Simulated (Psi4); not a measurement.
**PH (SMILES [PH]) at UCCSD(T)/cc-pVTZ**

What is the energy change on altering one bond length of PH at UCCSD(T)/cc-pVTZ? 

Program for the calculation: Psi4 1.11.

2 further runs of the same task are left out: 1 that didn't finish, 1 set aside as unsound or not needed.

**Experimental background.**

The values here are for the free PH radical in the gas phase and its deuterated form PD, all taken from reference works. For the X ³Σ⁻ ground state, an equilibrium P–H bond length of 1.422 Å is tabulated [2]. Rotational analysis of the emission bands of ³¹P²H gives r₀ = 1.429 Å in the same state and 1.461 Å in the excited A ³Π state [3], so the bond lengthens by 0.032 Å on excitation. The r₀ values are effective lengths for the lowest vibrational level and include zero-point motion, which makes them longer than the equilibrium length by roughly 0.01 Å.

The rotational constants B₀, from the electronic emission spectrum, are 8.412 cm⁻¹ (X ³Σ⁻) and 8.025 cm⁻¹ (A ³Π) for ³¹P¹H, and 4.363 and 4.175 cm⁻¹ for the same two states of ³¹P²H [3]. Deuteration nearly halves B₀ because it almost doubles the reduced mass, while the drop from X to A in both isotopologues reflects the longer bond of the excited state. These constants also refer to the lowest vibrational level, and so lie slightly below the equilibrium constants.

The harmonic frequency ωₑ of the ground state is tabulated as 2380 cm⁻¹ [2], but this is an old value, and later measurements give about 2365 cm⁻¹. The electron affinity of the neutral radical is 1.03 eV [1].

Sources

[1] a printed reference work, on molecular dipole moments, polarizabilities and electron affinities
[2] a printed reference work, on ab initio calculations of small molecule properties
[3] a printed reference work, on spectroscopic constants of diatomic molecules

This is context; the session makes no direct comparison.

### Step 1. The structure to begin with

The species is PH (2 atoms), meant as a triplet with charge 0. SMILES: `[PH]`. Geometry: relaxed at PBE0-D4/def2-TZVP.

Bond lengths: P1–H2 1.428 Å.

### Step 2. A single-point energy at UCCSD(T)/cc-pVTZ

hp.xyz

```xyz
2
HP
P      0.000000     0.000000    -0.014610
H      0.000000     0.000000     1.413680
```

run.py

```python
import numpy as np
from ase.calculators.psi4 import Psi4
from ase.io import read

a = read('hp.xyz')
calc = Psi4(atoms=a, method='ccsd(t)', basis='cc-pVTZ', memory='1600MB', num_threads=1, charge=0, multiplicity=3, label='psi4-calc', reference='uhf')
calc.psi4.set_options({'puream': True, 'e_convergence': 1e-09, 'd_convergence': 1e-08, 'scf_type': 'pk', 'num_frozen_docc': 5, 'maxiter': 100})
a.calc = calc

print(f'energy: {a.get_potential_energy():.6f} eV')
```

Launch:

```console
$ python run.py
```

psi4-calc.dat:

```text
[...]
  Running in c1 symmetry.
[...]
  Nuclear repulsion =    5.557455530774563
[...]
  Multiplicity = 3
[...]
  Nalpha       = 9
  Nbeta        = 7
[...]
    Number of basis functions: 48
[...]
   @UHF iter   1:  -341.28150241548497   -6.04467e-01   2.79802e-03 ADIIS/DIIS
[...]
   @UHF iter  12:  -341.29769969668587   -6.82121e-13   2.74177e-09 DIIS
[...]
   @S^2 Observed:                2.027044270E+00
[...]
    Orbital Energies [Eh]
    ---------------------
    Alpha Occupied:
       1A    -79.968888     2A     -7.511689     3A     -5.413249
       4A     -5.413249     5A     -5.397732     6A     -0.849433
       7A     -0.473900     8A     -0.385622     9A     -0.385622
    Alpha Virtual:
      10A      0.146420    11A      0.284453    12A      0.388140
      13A      0.388140    14A      0.398777    15A      0.398777
      16A      0.407175    17A      0.407175    18A      0.408042
      19A      0.527024    20A      0.742590    21A      0.997716
      22A      0.997716    23A      1.273911    24A      1.489400
      25A      1.489400    26A      1.493866    27A      1.493866
[...]
  @UHF Final Energy:  -341.29769969668587
   => Energetics <=
    Nuclear Repulsion Energy =              5.5574555307745630
    One-Electron Energy =                -483.1806016142028852
    Two-Electron Energy =                 136.3254463867424420
    Total Energy =                       -341.2976996966858678
  UHF NO Occupations:
  HONO-2 :    7  A 1.9871349
  HONO-1 :    8  A 1.0000000
[...]
 Multipole Moments:
 ------------------------------------------------------------------------------------
     Multipole            Electronic (a.u.)      Nuclear  (a.u.)        Total (a.u.)
 ------------------------------------------------------------------------------------
 L = 1.  Multiply by 2.5417464519 to convert [e a0] to [Debye]
 Dipole X            :          0.0000000            0.0000000            0.0000000
 Dipole Y            :         -0.0000000            0.0000000           -0.0000000
 Dipole Z            :         -1.1270860            1.3381952            0.2111092
 Magnitude           :                                                    0.2111092
[...]
      * MP2 total energy                      = -341.403982126171684
[...]
      * CCSD total energy                     = -341.427960725414323
[...]
      * CCSD(T) total energy                     = -341.432437275153006
```

On the terminal:

```text
energy: -9290.849852 eV
```

It took 6.3 s on 1 thread of Intel Xeon Platinum 8488C (Sapphire Rapids), shared host; peak memory 0.43 GiB.

### Step 3. The distorted shape at the same level

hp.py

```python
import psi4

psi4.set_memory('1600 MB')
psi4.set_num_threads(1)
psi4.set_output_file('hp.out', False)

m = psi4.geometry("""
0 3
P      0.000000     0.000000    -0.228820
H      0.000000     0.000000     1.413680
units angstrom
symmetry c1
""")

options = {'basis': 'cc-pVTZ', 'reference': 'uhf', 'puream': True, 'e_convergence': 1e-09, 'd_convergence': 1e-08, 'scf_type': 'pk', 'num_frozen_docc': 5, 'maxiter': 100}
psi4.set_options(options)

e, wfn = psi4.energy("ccsd(t)", return_wfn=True)
print(f'total energy {e:.8f} hartree = {e * 27.211386:.5f} eV')
```

Launch:

```console
$ python hp.py
```

hp.out:

```text
[...]
  Running in c1 symmetry.
[...]
  Nuclear repulsion =    4.832668590593607
[...]
  Multiplicity = 3
[...]
  Nalpha       = 9
  Nbeta        = 7
[...]
    Number of basis functions: 48
[...]
   @UHF iter   1:  -341.26589903515458   -6.75603e-01   2.73233e-03 DIIS/ADIIS
[...]
   @UHF iter  13:  -341.28266215858361   -1.02318e-12   2.78869e-09 DIIS
[...]
   @S^2 Observed:                2.026556671E+00
[...]
    Orbital Energies [Eh]
    ---------------------
    Alpha Occupied:
       1A    -79.986348     2A     -7.525605     3A     -5.427040
       4A     -5.427040     5A     -5.411617     6A     -0.829773
       7A     -0.447461     8A     -0.389310     9A     -0.389310
    Alpha Virtual:
      10A      0.111729    11A      0.305429    12A      0.386104
      13A      0.386104    14A      0.396364    15A      0.396364
      16A      0.400197    17A      0.404917    18A      0.404917
      19A      0.506210    20A      0.685466    21A      0.945564
      22A      0.945564    23A      1.256169    24A      1.484172
      25A      1.484172    26A      1.493883    27A      1.493883
[...]
  @UHF Final Energy:  -341.28266215858361
   => Energetics <=
    Nuclear Repulsion Energy =              4.8326685905936069
    One-Electron Energy =                -481.6455087037343787
    Two-Electron Energy =                 135.5301779545571321
    Total Energy =                       -341.2826621585836619
  UHF NO Occupations:
  HONO-2 :    7  A 1.9886154
  HONO-1 :    8  A 1.0000000
[...]
 Multipole Moments:
 ------------------------------------------------------------------------------------
     Multipole            Electronic (a.u.)      Nuclear  (a.u.)        Total (a.u.)
 ------------------------------------------------------------------------------------
 L = 1.  Multiply by 2.5417464519 to convert [e a0] to [Debye]
 Dipole X            :         -0.0000000            0.0000000           -0.0000000
 Dipole Y            :          0.0000000            0.0000000            0.0000000
 Dipole Z            :         -1.4674445            1.5388931            0.0714486
 Magnitude           :                                                    0.0714486
[...]
      * MP2 total energy                      = -341.390356533799434
[...]
      * CCSD total energy                     = -341.415639668031247
[...]
      * CCSD(T) total energy                     = -341.420574082156008
```

On the terminal:

```text
total energy -341.42057408 hartree = -9290.52703 eV
```

It took 6.6 s on 1 thread of Intel Xeon Platinum 8488C (Sapphire Rapids), shared host; peak memory 0.39 GiB.

### Step 4. Results

At UCCSD(T)/cc-pVTZ, 5 core orbitals frozen:

```
                                                                   quantity          value
                                                  first shape: total energy  -341.43244 Eh
    first shape: HOMO energy (Hartree–Fock orbitals) (highest over α and β)      -10.49 eV
     first shape: LUMO energy (Hartree–Fock orbitals) (lowest over α and β)        1.33 eV
                   first shape: correlation energy (5 core orbitals frozen)     -134.7 mEh
                                                first shape: (T) correction      -4.48 mEh
                             first shape: ⟨S²⟩ of the reference determinant          2.027
                                                 first shape: T1 diagnostic          0.025
                                              distorted shape: total energy  -341.42057 Eh
distorted shape: HOMO energy (Hartree–Fock orbitals) (highest over α and β)      -10.59 eV
 distorted shape: LUMO energy (Hartree–Fock orbitals) (lowest over α and β)        1.27 eV
               distorted shape: correlation energy (5 core orbitals frozen)     -137.9 mEh
                                            distorted shape: (T) correction      -4.93 mEh
                         distorted shape: ⟨S²⟩ of the reference determinant          2.027
                                             distorted shape: T1 diagnostic          0.026
          energy change with the P1–H2 bond stretched from 1.428 to 1.643 Å       0.323 eV
```

What this shows: With the P1–H2 bond stretched from 1.428 to 1.643 Å the energy rises by 0.32 eV (31.1 kJ/mol). The first shape isn't relaxed at this level, so the change isn't measured from a minimum. The triples (first shape) make up 3.3 % of the correlation energy. The triples (distorted shape) make up 3.6 % of the correlation energy.
